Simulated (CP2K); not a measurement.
# SiH3 (silyl radical): UHF/3-21G

Aim: the vertical ionisation energy of SiH3 (silyl radical) at UHF/3-21G, from 2 runs. 

Program for the calculation: CP2K 2026.2.

1 further run of the same task is left out (it didn't finish).

**Experimental background.**

The silyl radical is a pyramid of $C_{3v}$ symmetry with three Si–H bonds and an unpaired electron in a silicon orbital of mixed 3s and 3p character; the values below are compiled ones from reference works. The 3p part of that orbital appears in ESR of the radical isolated in krypton, where the $^{29}\mathrm{Si}$ anisotropic coupling constant $B$ has a magnitude of $24$ G [5]. The isotropic $^{1}\mathrm{H}$ coupling of the matrix-trapped radical is $8.1$ G [6]. In krypton the radical rotates, and the observed $g_\perp = 2.005$ and $g_\parallel = 2.007$ [5] are motional averages, not the principal values of a fixed molecule.

The pyramid inverts through a planar form, and its umbrella mode $\nu_2$ ($A_1$) lies at $727.9\ \mathrm{cm^{-1}}$ in the gas [4]. This is an anharmonic interval in a double-well potential, so a harmonic frequency computed at the pyramidal minimum should lie above it.

For the energy of the bonds, the enthalpy of formation of the gas at $298$ K is given as $205.4 \pm 13$ kJ/mol [1] and as $200.4 \pm 2.5$ kJ/mol [2], which agree within their uncertainties. The $\mathrm{H_2Si{-}H}$ dissociation energy is listed as $268$ kJ/mol [3], which is low against the usual value of about $290$ kJ/mol and is doubtful as a benchmark. Adding an electron to the half-filled orbital releases $1.406$ eV, the electron affinity [3].

Sources

[1] a printed reference work, on heats of formation of free radicals
[2] a printed reference work, on enthalpies of formation of free radicals
[3] a printed reference work, on structure and properties of AH3 type molecules
[4] a printed reference work, on vibrational frequencies of pyramidal XH3 molecules
[5] a printed reference work, on ESR of matrix-isolated Group IV hydride radicals
[6] a printed reference work, on EPR hyperfine couplings of small inorganic radicals

The runs below aren't set against these values.

### 1 The system as given

The species is SiH3 (4 atoms), meant as a doublet with charge 0. As SMILES, `[SiH3]`. The coordinates come from a PBE0-D4/def2-TZVP relaxation.

Bond lengths: Si1–H2 1.486 Å, Si1–H3 1.486 Å, Si1–H4 1.486 Å. Angles: H2–Si1–H3 111.2°, H2–Si1–H4 111.2°, H3–Si1–H4 111.2°.

### 2 The energy at UHF/3-21G

gas.inp

```
&GLOBAL
  PROJECT gas
  RUN_TYPE ENERGY
  PRINT_LEVEL MEDIUM
&END GLOBAL

&FORCE_EVAL
  METHOD QS
  &DFT
    BASIS_SET_FILE_NAME ./3_21g.basis
    POTENTIAL_FILE_NAME POTENTIAL
    MULTIPLICITY 2
    LSD T
    &QS
      METHOD GAPW
      EPS_DEFAULT 1.0E-10
    &END QS
    &MGRID
      CUTOFF 280
      REL_CUTOFF 50
      NGRIDS 4
    &END MGRID
    &POISSON
      PERIODIC NONE
      POISSON_SOLVER MULTIPOLE
    &END POISSON
    &SCF
      SCF_GUESS ATOMIC
      EPS_SCF 1.0E-07
      MAX_SCF 80
      ADDED_MOS 5
      &DIAGONALIZATION
        ALGORITHM STANDARD
      &END DIAGONALIZATION
      &MIXING
        METHOD DIRECT_P_MIXING
        ALPHA 0.4
      &END MIXING
    &END SCF
    ! functional
    &XC
      &XC_FUNCTIONAL NONE
      &END XC_FUNCTIONAL
      &HF
        FRACTION 1
        &SCREENING
          EPS_SCHWARZ 1.0E-10
        &END SCREENING
        &MEMORY
          MAX_MEMORY 1050
        &END MEMORY
      &END HF
    &END XC
    &PRINT
      &MOMENTS
        PERIODIC F
        REFERENCE COM
        MAX_MOMENT 1
      &END MOMENTS
      &MO ON
        ENERGIES T
        OCCUPATION_NUMBERS T
        NDIGITS 6
        &EACH
          QS_SCF 0
        &END EACH
        ADD_LAST NUMERIC
      &END MO
      &LOWDIN ON
      &END LOWDIN
      &HIRSHFELD OFF
      &END HIRSHFELD
    &END PRINT
  &END DFT
  &SUBSYS
    &CELL
      ABC 8.2 9.2 9.1
      PERIODIC NONE
    &END CELL
    &COORD
      UNIT bohr
      Si     0.5551637    -0.0508336    -0.3099718
      H      1.0566404     1.2572348     2.1238632
      H     -0.4233742    -2.6487346     0.1136292
      H     -1.1884299     1.4423335    -1.9275017
    &END COORD
    &TOPOLOGY
      &CENTER_COORDINATES
      &END CENTER_COORDINATES
    &END TOPOLOGY
    &KIND Si
      BASIS_SET 3-21G
      POTENTIAL ALL
      LEBEDEV_GRID 194
      RADIAL_GRID 100
    &END KIND
    &KIND H
      BASIS_SET 3-21G
      POTENTIAL ALL
      LEBEDEV_GRID 194
      RADIAL_GRID 100
    &END KIND
  &END SUBSYS
&END FORCE_EVAL
```

Command:

```console
$ OMP_NUM_THREADS=1 cp2k.psmp gas.inp > gas.out
```

The log of the run:

```text
CP2K| version string:                                       CP2K version 2026.2
[...]
 GLOBAL| Method name                                                        CP2K
[...]
 GLOBAL| Run type                                                         ENERGY
[...]
 DFT| Spin unrestricted (spin-polarized) Kohn-Sham calculation               UKS
 DFT| Multiplicity                                                             2
[...]
 DFT| Charge                                                                   0
[...]
 QS| Method:                                                                GAPW
[...]
 QS| Density cutoff [a.u.]:                                                140.0
[...]
 QS| Relative density cutoff [a.u.]:                                        25.0
[...]
                             - Atoms:                                          4
[...]
                             - Spherical basis functions:                     19
[...]
 Number of electrons:                                                          9
[...]
     1 P_Mix/Diag. 0.40E+00    0.3     0.21411976      -288.9998096133 -2.89E+02
[...]
    16 DIIS/Diag.  0.78E-07    0.2     0.00000008      -289.0807584585 -2.27E-13
  *** SCF run converged in    16 steps ***
[...]
  Overlap energy of the core charge distribution:               0.00000009330275
  Self energy of the core charge distribution:               -129.89182912133572
  Core Hamiltonian energy:                                   -158.95161829047896
  Hartree energy:                                              35.18510090417899
  Exchange-correlation energy:                                  0.00000000000000
  Hartree-Fock Exchange energy:                               -21.33645427751384
[...]
  Ideal and single determinant S**2 :                    0.750000       0.755054
[...]
                     Mulliken Population Analysis
 #  Atom  Element  Kind  Atomic population (alpha,beta) Net charge  Spin moment
       1     Si       1         7.324213     6.171467     0.504320     1.152746
       2     H        2         0.558922     0.609729    -0.168651    -0.050806
       3     H        2         0.558575     0.609486    -0.168061    -0.050911
       4     H        2         0.558289     0.609318    -0.167608    -0.051029
 # Total charge and spin        9.000000     8.000000     0.000000     1.000000
[...]
  Dipole moment [Debye]
    X=  0.2897333E+00 Y= -0.2647144E-01 Z= -0.1686087E+00  Total=      0.3362663
 ENERGY| Total FORCE_EVAL ( QS ) energy [hartree]           -289.080758458475657
[...]
```

It took 4.2 s on 1 thread of Arm Neoverse V2, shared host; peak memory 0.43 GiB.

### 3 The singlet cation at the same level

gas.inp

```
&GLOBAL
 PROJECT_NAME gas
 RUN_TYPE ENERGY
 PRINT_LEVEL MEDIUM
&END GLOBAL

&FORCE_EVAL
 METHOD Quickstep
 &DFT
  BASIS_SET_FILE_NAME ./3_21g.basis
  POTENTIAL_FILE_NAME POTENTIAL
  CHARGE 1
  MULTIPLICITY 1
  &QS
   METHOD GAPW
   EPS_DEFAULT 1.0E-10
  &END QS
  &MGRID
   CUTOFF 280
   REL_CUTOFF 50
   NGRIDS 4
  &END MGRID
  &POISSON
   PERIODIC NONE
   POISSON_SOLVER MULTIPOLE
  &END POISSON
  &SCF
   SCF_GUESS ATOMIC
   EPS_SCF 1.0E-07
   MAX_SCF 150
   ADDED_MOS 5
   &DIAGONALIZATION
    ALGORITHM STANDARD
   &END DIAGONALIZATION
   &MIXING
    METHOD DIRECT_P_MIXING
    ALPHA 0.4
   &END MIXING
  &END SCF
  &XC
   &XC_FUNCTIONAL NONE
   &END XC_FUNCTIONAL
   &HF
    FRACTION 1
    &SCREENING
     EPS_SCHWARZ 1.0E-10
     SCREEN_ON_INITIAL_P F
    &END SCREENING
    &INTERACTION_POTENTIAL
     POTENTIAL_TYPE COULOMB
    &END INTERACTION_POTENTIAL
    &MEMORY
     MAX_MEMORY 1050
    &END MEMORY
   &END HF
  &END XC
  &PRINT
   &MOMENTS
    PERIODIC F
    REFERENCE COM
    MAX_MOMENT 1
   &END MOMENTS
   &MO ON
    ENERGIES T
    OCCUPATION_NUMBERS T
    NDIGITS 6
    &EACH
     QS_SCF 0
    &END EACH
    ADD_LAST NUMERIC
   &END MO
   &LOWDIN ON
   &END LOWDIN
   &HIRSHFELD OFF
   &END HIRSHFELD
  &END PRINT
 &END DFT
 &SUBSYS
  &CELL
   ABC [angstrom] 8.2 9.2 9.1
   PERIODIC NONE
  &END CELL
  &COORD
   UNIT bohr
   Si     0.5551637    -0.0508336    -0.3099718
   H      1.0566404     1.2572348     2.1238632
   H     -0.4233742    -2.6487346     0.1136292
   H     -1.1884299     1.4423335    -1.9275017
  &END COORD
  &TOPOLOGY
   &CENTER_COORDINATES
   &END CENTER_COORDINATES
  &END TOPOLOGY
  &KIND Si
   BASIS_SET 3-21G
   POTENTIAL ALL
   LEBEDEV_GRID 194
   RADIAL_GRID 100
  &END KIND
  &KIND H
   BASIS_SET 3-21G
   POTENTIAL ALL
   LEBEDEV_GRID 194
   RADIAL_GRID 100
  &END KIND
 &END SUBSYS
&END FORCE_EVAL
```

Command:

```console
$ OMP_NUM_THREADS=1 cp2k.psmp -i gas.inp -o gas.out
```

The log of the run:

```text
CP2K| version string:                                       CP2K version 2026.2
[...]
 GLOBAL| Method name                                                        CP2K
[...]
 GLOBAL| Run type                                                         ENERGY
[...]
 DFT| Spin restricted Kohn-Sham (RKS) calculation                            RKS
 DFT| Multiplicity                                                             1
[...]
 DFT| Charge                                                                   1
[...]
 QS| Method:                                                                GAPW
[...]
 QS| Density cutoff [a.u.]:                                                140.0
[...]
 QS| Relative density cutoff [a.u.]:                                        25.0
[...]
                             - Atoms:                                          4
[...]
                             - Spherical basis functions:                     19
[...]
 Number of electrons:                                                         16
[...]
     1 P_Mix/Diag. 0.40E+00    0.2     0.55872473      -278.0197608055 -2.78E+02
[...]
    13 DIIS/Diag.  0.18E-06    0.1     0.00000008      -288.7684743366 -1.19E-11
  *** SCF run converged in    13 steps ***
[...]
  Overlap energy of the core charge distribution:               0.00000009330275
  Self energy of the core charge distribution:               -129.89182912133572
  Core Hamiltonian energy:                                   -159.23434487017863
  Hartree energy:                                              35.55971170301205
  Exchange-correlation energy:                                  0.00000000000000
  Hartree-Fock Exchange energy:                               -21.06733764962393
[...]
                     Mulliken Population Analysis
 #  Atom  Element  Kind  Atomic population                           Net charge
       1     Si       1         12.903698                              1.096302
       2     H        2          1.031709                             -0.031709
       3     H        2          1.031701                             -0.031701
       4     H        2          1.032892                             -0.032892
 # Total charge                             16.000000                  1.000000
[...]
  Dipole moment [Debye]
    X=  0.1095002E+01 Y= -0.1001865E+00 Z= -0.6084508E+00  Total=      1.2566938
 ENERGY| Total FORCE_EVAL ( QS ) energy [hartree]           -288.768474336581164
[...]
```

Run time: 2.4 s. Hardware: 1 thread of Arm Neoverse V2, shared host; peak memory 0.42 GiB.

### 4 What came out

At UHF/3-21G:

```
                                          quantity          value
                        doublet SiH3: total energy  -289.08076 Eh
                       doublet SiH3: dipole moment         0.34 D
  doublet SiH3: HOMO energy (highest over α and β)       -9.09 eV
   doublet SiH3: LUMO energy (lowest over α and β)        1.11 eV
                                doublet SiH3: ⟨S²⟩          0.755
                      singlet cation: total energy  -288.76847 Eh
                       singlet cation: HOMO energy      -20.61 eV
                       singlet cation: LUMO energy       -7.91 eV
                     singlet cation: HOMO–LUMO gap       12.70 eV
vertical ionisation energy (to the singlet cation)       8.498 eV
```

**Reading.** Removing an electron at fixed nuclei costs 8.50 eV (820 kJ/mol). 
